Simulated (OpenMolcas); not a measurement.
# One shape, several levels: NaI (Sodium Iodide)

Aim: a comparison of 6 runs (HF/3-21G, HF/def2-TZVP, B2PLYP/def2-TZVP, BLYP/def2-TZVP, SVWN5/def2-TZVP, CCSD(T)/def2-TZVP) of NaI (Sodium Iodide). 

Program for the calculation: OpenMolcas 26.06.

**What is known from experiment.**

The values below are for the diatomic molecule in the gas phase and come from reference works; they suit a general comparison better than a fine test.

The equilibrium bond length $R_e$ is $2.711\ \text{Å}$ [7]. The electric dipole moment is $9.236\ \mathrm{D}$ [5], also given as $9.24\ \mathrm{D}$ [4]. The nuclear quadrupole coupling of $^{127}\mathrm{I}$ has a magnitude of $259.87\ \mathrm{MHz}$ [8]; this is an old value, and later measurements differ from it slightly.

The dissociation energy $D_0$, counted from the vibrational ground state, is $3.00\ \mathrm{eV}$ [7]. Another compilation gives the bond energy as $297\ \mathrm{kJ\,mol^{-1}}$ [6], or about $3.1\ \mathrm{eV}$. Spin-orbit coupling in the free iodine atom lowers the dissociation limit by about $0.3\ \mathrm{eV}$, so a calculation without it gives too strong a bond. Zero-point motion matters far less, placing $D_0$ only about $0.02\ \mathrm{eV}$ below the well depth.

The first ionisation energy is listed as $7.64\ \mathrm{eV}$ [3]. An appearance potential of $8.7 \pm 0.3\ \mathrm{eV}$ for the parent ion $\mathrm{NaI^+}$, measured on the vapour [2], is an old result from linear extrapolation and lies about $1\ \mathrm{eV}$ above the photoionisation threshold; the lower value is therefore preferred. The electron affinity of the molecule is $0.865 \pm 0.01\ \mathrm{eV}$ [1].

Sources

[1] a printed reference work, on electron affinities of molecules and radicals
[2] a printed reference work, on appearance potentials of alkali halide vapours
[3] a printed reference work, on ionisation energies of gas-phase atoms and small molecules
[4] a printed reference work, on molecular shape, bond polarity and dipole moments
[5] a printed reference work, on electric dipole moments of small molecules
[6] a printed reference work, on melting points, boiling points and bond dissociation energies
[7] a printed reference work, on ionic bonding in alkali halide molecules
[8] a printed reference work, on nuclear quadrupole coupling in diatomic halides

This is context; the session makes no direct comparison.

## (1) The molecule

The species is NaI (2 atoms), meant as a singlet with charge 0. SMILES: `[Na][I]`. Geometry: relaxed at PBE0-D4/def2-TZVP.

Bond lengths: Na1–I2 2.715 Å.

## (2) Energy and forces at HF/3-21G (run 1)

struct.xyz reads:

```xyz
2

Na     0.000000     0.000000     0.044310
I      0.000000     0.000000     2.758810
```

mol.input reads:

```
&gateway
 baslib = $CurrDir
 coord = struct.xyz
 basis = 3-21G
 group = NoSym

&seward

&scf
 thresholds = 1e-10 1e-07 1e-07 1e-05
 prorbitals = 1 1

&alaska
```

The basis set 3-21G is read from a file made from the Basis Set Exchange's data (not shown).

On the command line:

```sh
$ export MOLCAS_MEM=1860
$ pymolcas mol.input > mol.log
```

The log of the run:

```text
--- Start Module: gateway ---
[...]
--- Stop Module: gateway /rc=_RC_ALL_IS_WELL_ ---
[...]
      Basis functions           44
[...]
--- Start Module: scf ---
[...]
       Convergence after  10 Iterations
[...]
::    Total SCF energy                              -7048.2447773358
[...]
      Total spin, S                                     0.0000000000
[...]
      Total electronic charge=   64.000000
      Total            charge=   -0.000000
[...]
      Dipole Moment (debye):
      Origin of the operator (angstrom)=    0.0000    0.0000    2.3425
                   X= -8.8619E-16               Y=  3.2462E-15               Z= -1.0083E+01           Total=  1.0083E+01
      Quadrupole Moment (debye*angstrom):
[...]
--- Stop Module: scf /rc=_RC_ALL_IS_WELL_ ---
--- Start Module: alaska ---
[...]
 *              Molecular gradients               *
 **************************************************
  Irreducible representation: a
 ------------------------------------------------------------------------------------------
                              X                       Y                       Z
 ------------------------------------------------------------------------------------------
  NA1               2.44779085852485E-17    7.09425908179910E-17    1.12720926387269E-02
  I2               -2.44779085852477E-17   -7.09425908179922E-17   -1.12720926387198E-02
 ------------------------------------------------------------------------------------------
--- Stop Module: alaska /rc=_RC_ALL_IS_WELL_ ---
[...]
```

Run time: 2.1 s. Hardware: 1 thread of Arm Neoverse V2, shared host; peak memory 0.38 GiB.

## (3) Energy and gradient at HF/def2-TZVP (core potential) (run 2)

run.inp reads:

```
* INa Hartree-Fock

&GATEWAY
  BasLib=$CurrDir
  BasisSet
  Na.def2-TZVP....
  Na1 0.000000 0.000000 0.044310 angstrom
  End of Basis
  BasisSet
  I.def2-TZVP....
  I2 0.000000 0.000000 2.758810 angstrom
  End of Basis

&SEWARD

&SCF
  Thresholds=1e-10 1e-07 1e-07 1e-05
  PrOrbitals=1 1

&ALASKA
```

The basis set def2-TZVP is read from a file made from the Basis Set Exchange's data (not shown).

On the command line:

```sh
$ export MOLCAS_MEM=1860
$ pymolcas run.inp > run.log
```

The log of the run:

```text
--- Start Module: gateway ---
[...]
--- Stop Module: gateway /rc=_RC_ALL_IS_WELL_ ---
[...]
      Basis functions           82
[...]
--- Start Module: scf ---
[...]
       Convergence after  14 Iterations
[...]
::    Total SCF energy                               -458.5991804481
[...]
      Total spin, S                                     0.0000000000
[...]
      Total electronic charge=   36.000000
      Total            charge=   -0.000000
[...]
      Dipole Moment (debye):
      Origin of the operator (angstrom)=    0.0000    0.0000    2.3425
                   X=  2.3472E-16               Y=  3.1234E-15               Z= -9.5632E+00           Total=  9.5632E+00
      Quadrupole Moment (debye*angstrom):
[...]
--- Stop Module: scf /rc=_RC_ALL_IS_WELL_ ---
[...]
--- Start Module: alaska ---
[...]
 *              Molecular gradients               *
 **************************************************
  Irreducible representation: a
 ------------------------------------------------------------------------------------------
                              X                       Y                       Z
 ------------------------------------------------------------------------------------------
  NA1              -9.80987437604170E-16   -2.43555197315174E-16    3.81474677067928E-03
  I2                9.80987437604169E-16    2.43555197315174E-16   -3.81474677067573E-03
 ------------------------------------------------------------------------------------------
--- Stop Module: alaska /rc=_RC_ALL_IS_WELL_ ---
[...]
```

Wall time 5.1 s (1 thread of Arm Neoverse V2, shared host); peak memory 0.46 GiB.

Runs 3 to 5 aren't shown in full; the table further down has their settings and results.

## (4) The energy at CCSD(T)/def2-TZVP (core potential) (run 6)

calc.input reads:

```
&GATEWAY
 BasLib=$CurrDir
 Coord
 2
 angstrom
 Na       0.000000       0.000000       0.044310
 I        0.000000       0.000000       2.758810
 Basis=def2-TZVP
 Group=NoSym

&SEWARD

&SCF
 Thresholds=1e-10 1e-07 1e-07 1e-05
 PrOrbitals=1 1

&RASSCF
 FileOrb=$Project.ScfOrb
 Spin=1
 Nactel=0 0 0
 Inactive=18
 Ras2=0
 OutOrbitals=Canonical
 OrbListing=Few

&MOTRA
 JobIph
 Frozen=5

&CCSDT
 CCT
 Triples=2
 Iterations=80
 Accuracy=1e-08
 Extrapolation=5 4
```

The basis set def2-TZVP is read from a file made from the Basis Set Exchange's data (not shown).

On the command line:

```sh
$ export MOLCAS_MEM=1860
$ pymolcas calc.input > calc.log
```

The log of the run:

```text
--- Start Module: gateway ---
[...]
--- Stop Module: gateway /rc=_RC_ALL_IS_WELL_ ---
[...]
      Basis functions           82
[...]
       Convergence after  13 Iterations
[...]
::    Total SCF energy                               -458.5991804481
[...]
      Total spin, S                                     0.0000000000
[...]
      Number of active orbitals                  0
[...]
      Spin quantum number                      0.0
[...]
      Active orbitals                            0
[...]
      Number of CSFs                             1
[...]
      Number of root(s) required                 1
[...]
      Convergence after  4 iterations
[...]
      Natural orbitals and occupation numbers for root  1
      ************************************************************************************************************************
      *                                                    Final results                                                     *
      ************************************************************************************************************************
[...]
::    RASSCF root number  1 Total energy:   -458.59918045
[...]
      Total electronic charge=   36.000000
      Total            charge=   -0.000000
[...]
      Dipole Moment (debye):
      Origin of the operator (angstrom)=    0.0000    0.0000    2.3425
                   X= -2.3557E-15               Y=  1.7673E-15               Z= -9.5632E+00           Total=  9.5632E+00
      Quadrupole Moment (debye*angstrom):
[...]
--- Start Module: motra ---
[...]
      *** WARNING: Default frozen orbitals is overwritten by user input.
      *** Default values:   2
[...]
--- Stop Module: motra /rc=_RC_ALL_IS_WELL_ ---
--- Start Module: ccsdt ---
[...]
      Convergence after                    15  Iterations
      Total energy (diff) :    -459.24129859      -0.00000001
[...]
 METHOD                       : CCSD+T(CCSD)+<T3(1)WT1> = CCSD(T)
[...]
       CCSD     =      -459.2412985884297
[...]
--- Stop Module: ccsdt /rc=_RC_ALL_IS_WELL_ ---
[...]
```

Run time: 48 s. Hardware: 1 thread of Arm Neoverse V2, shared host; peak memory 0.46 GiB.

## (5) Overview of the runs

```csv
run,level,task,frozen core orbitals,energy (Eh),dipole moment (D) of the reference,HOMO energy (eV),LUMO energy (eV),wall time
1,HF/3-21G,gradient,–,-7048.244777,10.08,-8.06,-0.55,2.1 s
2,HF/def2-TZVP (core potential),gradient,–,-458.599180,9.56,-8.25,-0.52,5.1 s
3,B2PLYP/def2-TZVP (core potential),energy,5,-459.840587,9.14,-6.76,-1.39,6.6 s
4,BLYP/def2-TZVP (core potential),gradient,–,-460.019773,8.38,-4.76,-2.47,9.6 s
5,SVWN5/def2-TZVP (core potential),gradient,–,-458.821330,8.58,-5.05,-2.34,7.5 s
6,CCSD(T)/def2-TZVP (core potential),energy,5,-459.252966,9.56,-8.25,-0.52,48 s
```

## (6) Results

| quantity | value |
| --- | --- |
| run 6: total energy | -459.25297 Eh |
| run 6: dipole moment (mean-field density) | 9.56 D |
| run 6: HOMO energy (Hartree–Fock orbitals) | -8.25 eV |
| run 6: LUMO energy (Hartree–Fock orbitals) | -0.52 eV |
| run 6: HOMO–LUMO gap (Hartree–Fock orbitals) | 7.73 eV |
| run 6: correlation energy (5 core orbitals frozen) | -653.8 mEh |
| run 6: (T) correction | -11.67 mEh |

What this shows: Over runs 1, 2, 3, 4, 5 the dipole moment (its size) runs from 8.38 D (BLYP/def2-TZVP) to 10.08 D (HF/3-21G). The two ends differ in method and basis and core potential. Over runs 1, 2, 3, 4, 5 the HOMO–LUMO gap runs from 2.29 eV (BLYP/def2-TZVP) to 7.73 eV (HF/def2-TZVP). Exact exchange widens orbital gaps. For B2PLYP the log adds the whole second-order term; the table takes 0.27 of it, as the functional is defined. Totals of different functionals can't be ranked against each other. Some runs of one species differ in core potentials or relativity; totals across that change don't compare. In run 1 relativity is left out where basis or elements ask for it. All runs together took 79 s, the longest 48 s.
